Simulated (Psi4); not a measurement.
**PF3 (phosphorus trifluoride): MN15/6-31G(d) (spherical functions, sweep point 6)**

What is the vertical ionisation energy of PF3 (phosphorus trifluoride) at MN15/6-31G* (spherical functions, sweep point 6)? 

The results are computed with Psi4 1.11.

4 further runs of the same task are left out: 4 set aside as unsound or not needed.

**What is known from experiment.**

These values describe the free PF₃ molecule in the gas phase, a pyramidal symmetric top, and all come from reference works. The rotational constant for the axes perpendicular to the symmetry axis (A = B) is 7819.9 MHz, compiled from rotational spectroscopy [5]. Another compilation gives 0.260847 cm⁻¹ [4], which on conversion agrees to about 0.1 MHz.

All four fundamentals appear in two compilations each. The symmetric stretch ν₁ (A₁) is put at 893.2 cm⁻¹ [2] and 892 cm⁻¹ [3], and the symmetric bend ν₂ (A₁) at 486.5 cm⁻¹ [2] and 487 cm⁻¹ [3]. The degenerate stretch ν₃ (E) is put at 858.4 cm⁻¹ [2] and 860 cm⁻¹ [1], and the degenerate bend ν₄ (E) at 345.6 cm⁻¹ [2] and 344 cm⁻¹ [1]. Within each pair the difference is below 2 cm⁻¹. Because these are observed fundamentals, harmonic wavenumbers calculated for the static molecule should lie higher, by roughly 10 cm⁻¹ for the stretches.

The dipole moment is given as 1.03 D [9] and 1.0 D [7]. For the geometry, one work gives a P–F length of 157 pm and an F–P–F angle of 97.7° [6]. Another gives a length of 1.56 Å, from gas electron diffraction or microwave work [8].

The first ionisation energy is 12.30 eV [13]. This matches the vertical energy usually reported for PF₃; the adiabatic energy is lower. The electron affinity is given as −1 eV [13], the negative sign meaning that the anion lies above the neutral molecule and a free electron.

The enthalpy of formation is less settled. The standard value for the gas is given as −958.4 kJ/mol [10], whereas other compilations have about −919 kJ/mol. A value of −944.8 kJ/mol, derived from the reaction of CaF₂ with PCl₃ [12], is 13.6 kJ/mol less negative than the first. An older value for the ideal gas, formed from the elements at 0 K, is −224.0 ± 0.9 kcal/mol [11]. Any comparison must use the same reference form of phosphorus, since red phosphorus lies below white by roughly 18 kJ/mol per mole of atoms.

Three geometric values are doubtful. A P–F length of 1.54 Å [7] is an old value and is short against the usual 1.57 Å. The accompanying F–P–F angle of 104° [7] is also old and is clearly too wide, the usual angle being about 97.8°. An angle of 96.9°, from gas electron diffraction or microwave work [8], is much closer but still slightly low, and later gas-phase work favours the larger angle.

Sources

[1] a printed reference work, on vibrational frequencies and rotational constants of small molecules
[2] a printed reference work, on vibrational frequencies of pyramidal inorganic molecules and ions
[3] a printed reference work, on rotational constants, vibrational frequencies and rotation barriers of molecules
[4] a printed reference work, on rotational constants and geometries of four-atomic molecules
[5] a printed reference work, on rotational energy levels of symmetric rotor molecules
[6] a printed reference work, on bonding and geometry of period 3 fluorides
[7] a printed reference work, on dipole moments and bond data of small molecules
[8] a printed reference work, on shapes of AB3 molecules and bond angles
[9] a printed reference work, on dielectric and dipole properties of inorganic substances
[10] a printed reference work, on standard thermodynamic properties of inorganic substances
[11] a printed reference work, on enthalpies of formation of small gas molecules
[12] a printed reference work, on thermochemistry and electrode potentials of phosphorus compounds
[13] a printed reference work, on absolute electronegativity and hardness of atoms and ligands

The runs below aren't set against these values.

### Step 1. The system as given

PF3: 4 atoms, total charge 0, spin state singlet. As SMILES, `FP(F)F`. Geometry: relaxed at PBE0-D4/def2-TZVP.

Bond lengths: F1–P2 1.572 Å, P2–F3 1.572 Å, P2–F4 1.572 Å. Angles: F1–P2–F3 97.6°, F1–P2–F4 97.6°, F3–P2–F4 97.6°.

### Step 2. The energy at MN15/6-31G(d) (spherical functions, sweep point 6)

Input file input.dat:

```
memory 1.6 GB

molecule {
  0 1
  F      1.57678748    -1.25326637     1.65256550
  P     -0.56219352     0.59450784     0.74133956
  F     -2.00670017    -1.31619425    -1.01459396
  F      0.99210622     1.97514175    -1.37950007
  units au
  symmetry c1
}

set basis 6-31G*
set reference rks
set puream true
set scf_type pk
set dft_radial_points 99
set dft_spherical_points 590

energy_value = energy("mn15")
```

On the command line:

```
psi4 -n 1 input.dat output.dat
```

output.dat:

```text
[...]
  Running in c1 symmetry.
[...]
  Nuclear repulsion =  190.762092295132391
[...]
  Multiplicity = 1
[...]
  Nalpha       = 21
  Nbeta        = 21
[...]
    Number of basis functions: 60
[...]
   @RKS iter   1:  -640.47522517542734   -2.48395e-01   8.70513e-03 DIIS/ADIIS
[...]
   @RKS iter   6:  -640.55977385032077   -5.36779e-08   8.60610e-07 DIIS
[...]
    Orbital Energies [Eh]
    ---------------------
    Doubly Occupied:
       1A    -76.286659     2A    -24.321297     3A    -24.321172
       4A    -24.321158     5A     -6.520889     6A     -4.887080
       7A     -4.887080     8A     -4.876371     9A     -1.304178
      10A     -1.246765    11A     -1.246752    12A     -0.705049
      13A     -0.601386    14A     -0.601383    15A     -0.572790
      16A     -0.528632    17A     -0.528628    18A     -0.489017
      19A     -0.489013    20A     -0.474031    21A     -0.349483
[...]
  @RKS Final Energy:  -640.55977385032077
   => Energetics <=
    Nuclear Repulsion Energy =            190.7620922951323905
    One-Electron Energy =               -1269.2929285511695525
    Two-Electron Energy =                 469.0920254462923253
    DFT Exchange-Correlation Energy =     -31.1209630405759583
    Empirical Dispersion Energy =           0.0000000000000000
    VV10 Nonlocal Energy =                  0.0000000000000000
    Total Energy =                       -640.5597738503207665
[...]
 Multipole Moments:
 ------------------------------------------------------------------------------------
     Multipole            Electronic (a.u.)      Nuclear  (a.u.)        Total (a.u.)
 ------------------------------------------------------------------------------------
 L = 1.  Multiply by 2.5417464519 to convert [e a0] to [Debye]
 Dipole X            :         -0.0323007           -0.1588038           -0.1911045
 Dipole Y            :          0.0343333            0.1679184            0.2022517
 Dipole Z            :          0.0428477            0.2094209            0.2522686
 Magnitude           :                                                    0.3755877
[...]
```

Wall time 5.7 s (1 thread of Intel Xeon 6975P-C (Granite Rapids), shared host); peak memory 1.1 GiB.

### Step 3. The doublet cation at the same level

Input file job.dat:

```
memory 1.6 GB

molecule mol {
  1 2
  F      1.57678748    -1.25326637     1.65256550
  P     -0.56219352     0.59450784     0.74133956
  F     -2.00670017    -1.31619425    -1.01459396
  F      0.99210622     1.97514175    -1.37950007
  units bohr
  symmetry c1
}

set basis 6-31G*
set reference uks
set puream true
set scf_type pk
set dft_radial_points 99
set dft_spherical_points 590
set maxiter 150

energy_value, wavefunction = energy('mn15', return_wfn=True)
print_variables()
```

On the command line:

```
psi4 -i job.dat -o job.out -n 1
```

job.out:

```text
[...]
  Running in c1 symmetry.
[...]
  Nuclear repulsion =  190.762092295132391
[...]
  Multiplicity = 2
[...]
  Nalpha       = 21
  Nbeta        = 20
[...]
    Number of basis functions: 60
[...]
   @UKS iter   1:  -639.99647590392487    2.30354e-01   9.13814e-03 DIIS/ADIIS
[...]
   @UKS iter   9:  -640.12447069645941   -3.31727e-09   1.93402e-07 DIIS
[...]
   @S^2 Observed:                7.518198109E-01
[...]
    Orbital Energies [Eh]
    ---------------------
    Alpha Occupied:
       1A    -76.683190     2A    -24.635901     3A    -24.635774
       4A    -24.635766     5A     -6.906539     6A     -5.271788
       7A     -5.271236     8A     -5.271235     9A     -1.608903
      10A     -1.549491    11A     -1.549472    12A     -1.016033
      13A     -0.901495    14A     -0.901491    15A     -0.880787
      16A     -0.823804    17A     -0.823798    18A     -0.782432
      19A     -0.782424    20A     -0.766004    21A     -0.708440
    Alpha Virtual:
      22A     -0.289928    23A     -0.289921    24A     -0.111557
      25A     -0.006363    26A      0.092081    27A      0.094139
[...]
  @UKS Final Energy:  -640.12447069645941
   => Energetics <=
    Nuclear Repulsion Energy =            190.7620922951323905
    One-Electron Energy =               -1255.8082277189621436
    Two-Electron Energy =                 455.7870835706120261
    DFT Exchange-Correlation Energy =     -30.8654188432415957
    Empirical Dispersion Energy =           0.0000000000000000
    VV10 Nonlocal Energy =                  0.0000000000000000
    Total Energy =                       -640.1244706964594116
[...]
 Multipole Moments:
 ------------------------------------------------------------------------------------
     Multipole            Electronic (a.u.)      Nuclear  (a.u.)        Total (a.u.)
 ------------------------------------------------------------------------------------
 L = 1.  Multiply by 2.5417464519 to convert [e a0] to [Debye]
 Dipole X            :         -0.5353057           -0.1588038           -0.6941096
 Dipole Y            :          0.5660864            0.1679184            0.7340048
 Dipole Z            :          0.7060289            0.2094209            0.9154498
 Magnitude           :                                                    1.3633046
[...]
```

It took 9.9 s on 1 thread of Intel Xeon 6975P-C (Granite Rapids), shared host; peak memory 1.1 GiB.

### Step 4. Results

At MN15/6-31G* (spherical functions, sweep point 6):

```
                                          quantity          value
                         singlet PF3: total energy  -640.55977 Eh
                        singlet PF3: dipole moment         0.95 D
                          singlet PF3: HOMO energy       -9.51 eV
                          singlet PF3: LUMO energy        1.09 eV
                        singlet PF3: HOMO–LUMO gap       10.60 eV
                      doublet cation: total energy  -640.12447 Eh
doublet cation: HOMO energy (highest over α and β)      -19.28 eV
 doublet cation: LUMO energy (lowest over α and β)      -13.91 eV
                              doublet cation: ⟨S²⟩          0.752
vertical ionisation energy (to the doublet cation)      11.845 eV
```

**Reading.** Removing an electron at fixed nuclei costs 11.85 eV (1143 kJ/mol). −ε(HOMO) before ionisation, 9.51 eV, is 2.34 eV below this ionisation energy.
